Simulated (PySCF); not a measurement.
**SOF2 (thionyl fluoride): levels of theory compared**

Wanted: a comparison of 6 runs (HF/STO-3G, HF/3-21G, wB97X/6-31G, B3LYP/6-31G*, wB97X/cc-pVDZ, MP2/6-31G*) of SOF2 (thionyl fluoride). 

The calculation is run with PySCF 2.14.0.

**What is known from experiment.**

Rotational spectroscopy of the gas gives, in the A-reduction, $A = 8614.8$ MHz, $B = 8356.95$ MHz and $C = 4952.94$ MHz, as compiled in a reference work [4]. These constants include vibrational averaging, which usually leaves them a few tenths of a percent below those of the static equilibrium structure. That difference far exceeds the last digits quoted, so a calculation without vibrational corrections should not be judged by them.

The molecule is pyramidal, with sulfur at the apex. Compiled bond lengths are $141.2$ pm for S–O [1] and $1.585 \pm 0.005$ Å for S–F [2]. The F–S–O angle is $106.8^\circ$ [1] and the F–S–F angle $92.8 \pm 1^\circ$ [2]. A rigid molecule built from these four values, with the most abundant isotopes, reproduces the three rotational constants to roughly $0.1\,\%$. This shows that the figures are mutually consistent, but not that they are independent.

The total dipole moment is $1.63$ D, also a compiled value [3]. By symmetry it lies in the mirror plane that contains the S–O bond.

The F 1s binding energy depends most on an outside calibration. Gas-phase photoelectron spectroscopy with Mg K$\alpha$ radiation puts it at $693.6$ eV, on a scale where F 1s of CHF$_3$ lies at $694.4$ eV [5]. Any revision of that reference moves the value equally. A Hartree–Fock orbital energy omits the relaxation around the core hole and so overestimates the binding energy.

Sources

[1] a printed reference work, on bond angles and electron pair repulsion in molecules
[2] a printed reference work, on bond lengths and angles of inorganic molecules
[3] a printed reference work, on dielectric and dipole properties of inorganic substances
[4] a printed reference work, on rotational and centrifugal distortion constants of asymmetric rotors
[5] a printed reference work, on fluorine core-level binding energies from photoelectron spectroscopy

This is context; the session makes no direct comparison.

## (1) The system as given

SOF2 has 4 atoms, charge 0, and is taken as a singlet. As SMILES, `O=S(F)F`. The shape is that of a PBE0-D4/def2-TZVP optimisation.

Bond lengths: O1–S2 1.419 Å, S2–F3 1.588 Å, S2–F4 1.588 Å. Angles: O1–S2–F3 106.5°, O1–S2–F4 106.4°, F3–S2–F4 93.0°.

## (2) Energy and gradient at HF/STO-3G (run 1)

Contents of run.py:

```python
import pyscf.grad
from pyscf import gto

system = gto.Mole()
system.atom = [
    ('O', (0.932400, 0.066600, -1.017800)),
    ('S', (-0.151300, -0.426200, -0.245700)),
    ('F', (-1.124400, 0.804200, 0.000400)),
    ('F', (0.343300, -0.444600, 1.263100)),
]
system.max_memory = 1860
system.basis = 'sto-3g'
system.verbose = 3
system.spin = 0
system.build()

mf = system.RHF()
mf.conv_tol = 1e-10
mf.kernel()
if not mf.converged:
    mf = mf.newton().run(mf.mo_coeff, mf.mo_occ)

energy = mf.e_tot
print('E = %.10f Eh' % energy)
grad = mf.Gradients().kernel()
mf.analyze()
```

Launch:

```bash
$ OMP_NUM_THREADS=1 python run.py
```

What it wrote:

```text
converged SCF energy = -662.83980334576
E = -662.8398033458 Eh
--------------- RHF gradients ---------------
         x                y                z
0 O    -0.1705298943    -0.0837275181     0.1153980724
1 S     0.1561426881     0.1481166520    -0.0350239729
2 F     0.0370313618    -0.0575903507    -0.0145194921
3 F    -0.0226441555    -0.0067987833    -0.0658546075
----------------------------------------------
**** MO energy ****
MO #1   energy= -91.1344286805072  occ= 2
MO #2   energy= -25.9273990223368  occ= 2
MO #3   energy= -25.9272115877277  occ= 2
MO #4   energy= -20.1090942786959  occ= 2
MO #5   energy= -8.99848645261279  occ= 2
MO #6   energy= -6.63151214573324  occ= 2
MO #7   energy= -6.62951055151502  occ= 2
MO #8   energy= -6.62607671459139  occ= 2
MO #9   energy= -1.58085287834697  occ= 2
MO #10  energy= -1.5087273341429   occ= 2
MO #11  energy= -1.31221593924153  occ= 2
MO #12  energy= -0.841324614448712 occ= 2
MO #13  energy= -0.639765499395759 occ= 2
MO #14  energy= -0.634548561242141 occ= 2
MO #15  energy= -0.575945456143107 occ= 2
MO #16  energy= -0.517332677235368 occ= 2
MO #17  energy= -0.489515170698374 occ= 2
MO #18  energy= -0.483851729821567 occ= 2
MO #19  energy= -0.406186013451141 occ= 2
MO #20  energy= -0.319616176362781 occ= 2
MO #21  energy= -0.286979774901922 occ= 2
MO #22  energy= 0.331432038360037  occ= 0
MO #23  energy= 0.403786949881559  occ= 0
MO #24  energy= 0.625048005385287  occ= 0
 ** Mulliken atomic charges  **
charge of    0O =     -0.54815
charge of    1S =      1.00356
charge of    2F =     -0.22770
charge of    3F =     -0.22770
Dipole moment(X, Y, Z, Debye): -1.74983, -1.49771,  0.55224
```

Wall time 2.6 s (1 thread of Intel Xeon at 2.50GHz (Skylake/Cascade Lake), shared host); peak memory 0.12 GiB.

## (3) Energy and forces at HF/3-21G (run 2)

Contents of job.py:

```python
from pyscf import gto

system = gto.Mole()
system.atom = '''
O        0.932400       0.066600      -1.017800
S       -0.151300      -0.426200      -0.245700
F       -1.124400       0.804200       0.000400
F        0.343300      -0.444600       1.263100
'''
system.basis = '3-21g'
system.verbose = 4
system.max_memory = 1860
system.spin = 0
system.build()

mf = system.RHF()
mf.conv_tol = 1e-10
mf.kernel()
if not mf.converged:
    mf = mf.newton().run(mf.mo_coeff, mf.mo_occ)

e_tot = mf.e_tot
print('E = %.10f Eh' % e_tot)
grad = mf.nuc_grad_method().kernel()
dip = mf.dip_moment()
pop, q = mf.mulliken_pop()
```

Launch:

```bash
$ OMP_NUM_THREADS=1 python job.py
```

What it wrote:

```text
PySCF version 2.14.0

[... 60 lines left out ...]
converged SCF energy = -667.632991695547
[... 11 lines left out ...]
Dipole moment(X, Y, Z, Debye): -1.82088, -2.27542, -0.13448
[... 45 lines left out ...]
charge of    3F =     -0.46685
```

It took 2.6 s on 1 thread of Intel Xeon at 2.50GHz (Skylake/Cascade Lake), shared host; peak memory 0.12 GiB.

Runs 3 to 5 aren't shown in full; the table further down has their settings and results.

## (4) Energy and forces at MP2/6-31G(d) (spherical functions) (run 6)

Contents of job.py:

```python
import pyscf.grad
from pyscf import gto, mp

system = gto.M(
    atom='''
O    0.932400   0.066600  -1.017800
S   -0.151300  -0.426200  -0.245700
F   -1.124400   0.804200   0.000400
F    0.343300  -0.444600   1.263100
''',
    basis='6-31g*',
    max_memory=1860,
    verbose=4,
)

myscf = system.RHF()
myscf.conv_tol = 1e-10
myscf.kernel()
if not myscf.converged:
    myscf = myscf.newton().run(myscf.mo_coeff, myscf.mo_occ)

pt = mp.MP2(myscf, frozen=8).run()
etot = pt.e_tot
print('E(%s) = %.9f' % ('MP2', etot))
grad = pt.Gradients().kernel()
myscf.analyze()
```

Launch:

```bash
$ OMP_NUM_THREADS=1 python job.py
```

What it wrote:

```text
PySCF version 2.14.0

[... 83 lines left out ...]
DFT Exchange-Correlation Energy =      -53.502248261195291
[... 13 lines left out ...]
MO #12  energy= -0.979066490139874 occ= 2
[... 11 lines left out ...]
MO #24  energy= 0.270250554125917  occ= 0
[... 11 lines left out ...]
MO #36  energy= 1.44923891063708   occ= 0
[... 11 lines left out ...]
MO #48  energy= 2.08876976770523   occ= 0
[... 11 lines left out ...]
MO #60  energy= 3.17826784840266   occ= 0
[... 67 lines left out ...]
Dipole moment(X, Y, Z, Debye): -1.51110, -1.70967,  0.06498
```

It took 13 s on 1 thread of Intel Xeon at 2.50GHz (Skylake/Cascade Lake), shared host; peak memory 0.26 GiB.

## (5) Overview of the runs

```
run                               level  integration grid  frozen core orbitals  energy (Eh)  dipole moment (D) of the reference  HOMO energy (eV)  LUMO energy (eV)  wall time
  1                           HF/STO-3G                 –                     –  -662.839803                                2.37             -7.81              9.02      2.6 s
  2                            HF/3-21G                 –                     –  -667.632992                                2.92            -13.05              3.30      2.6 s
  3                         wB97X/6-31G                 5                     –  -672.722094                                2.40            -12.13              0.72       27 s
  4  B3LYP/6-31G* (spherical functions)                 5                     –  -673.035191                                1.73             -9.02             -0.94       31 s
  5                       wB97X/cc-pVDZ                 5                     –  -672.983871                                1.80            -11.72              1.65       40 s
  6    MP2/6-31G* (spherical functions)                 –                     8  -671.841050                                2.28            -13.35              3.30       13 s
```

## (6) What came out

| quantity | value |
| --- | --- |
| run 6: total energy | -671.84105 Eh |
| run 6: dipole moment (Hartree–Fock density) | 2.28 D |
| run 6: HOMO energy (Hartree–Fock orbitals) | -13.35 eV |
| run 6: LUMO energy (Hartree–Fock orbitals) | 3.30 eV |
| run 6: HOMO–LUMO gap (Hartree–Fock orbitals) | 16.65 eV |
| run 6: correlation energy (8 core orbitals frozen) | -662.7 mEh |
| run 6: largest force on an atom | 2.256 eV/Å |

What this shows: Over runs 1, 2, 3, 4, 5 the dipole moment (its size) runs from 1.73 D (B3LYP/6-31G*) to 2.92 D (HF/3-21G). The two ends differ in method and basis. Over runs 1, 2, 3, 4, 5 the HOMO–LUMO gap runs from 8.08 eV (B3LYP/6-31G*) to 16.83 eV (HF/STO-3G). Totals of different functionals can't be ranked against each other. In run 1 the basis is minimal, so the values are rough. All runs together took 1.9 min, the longest 40 s.
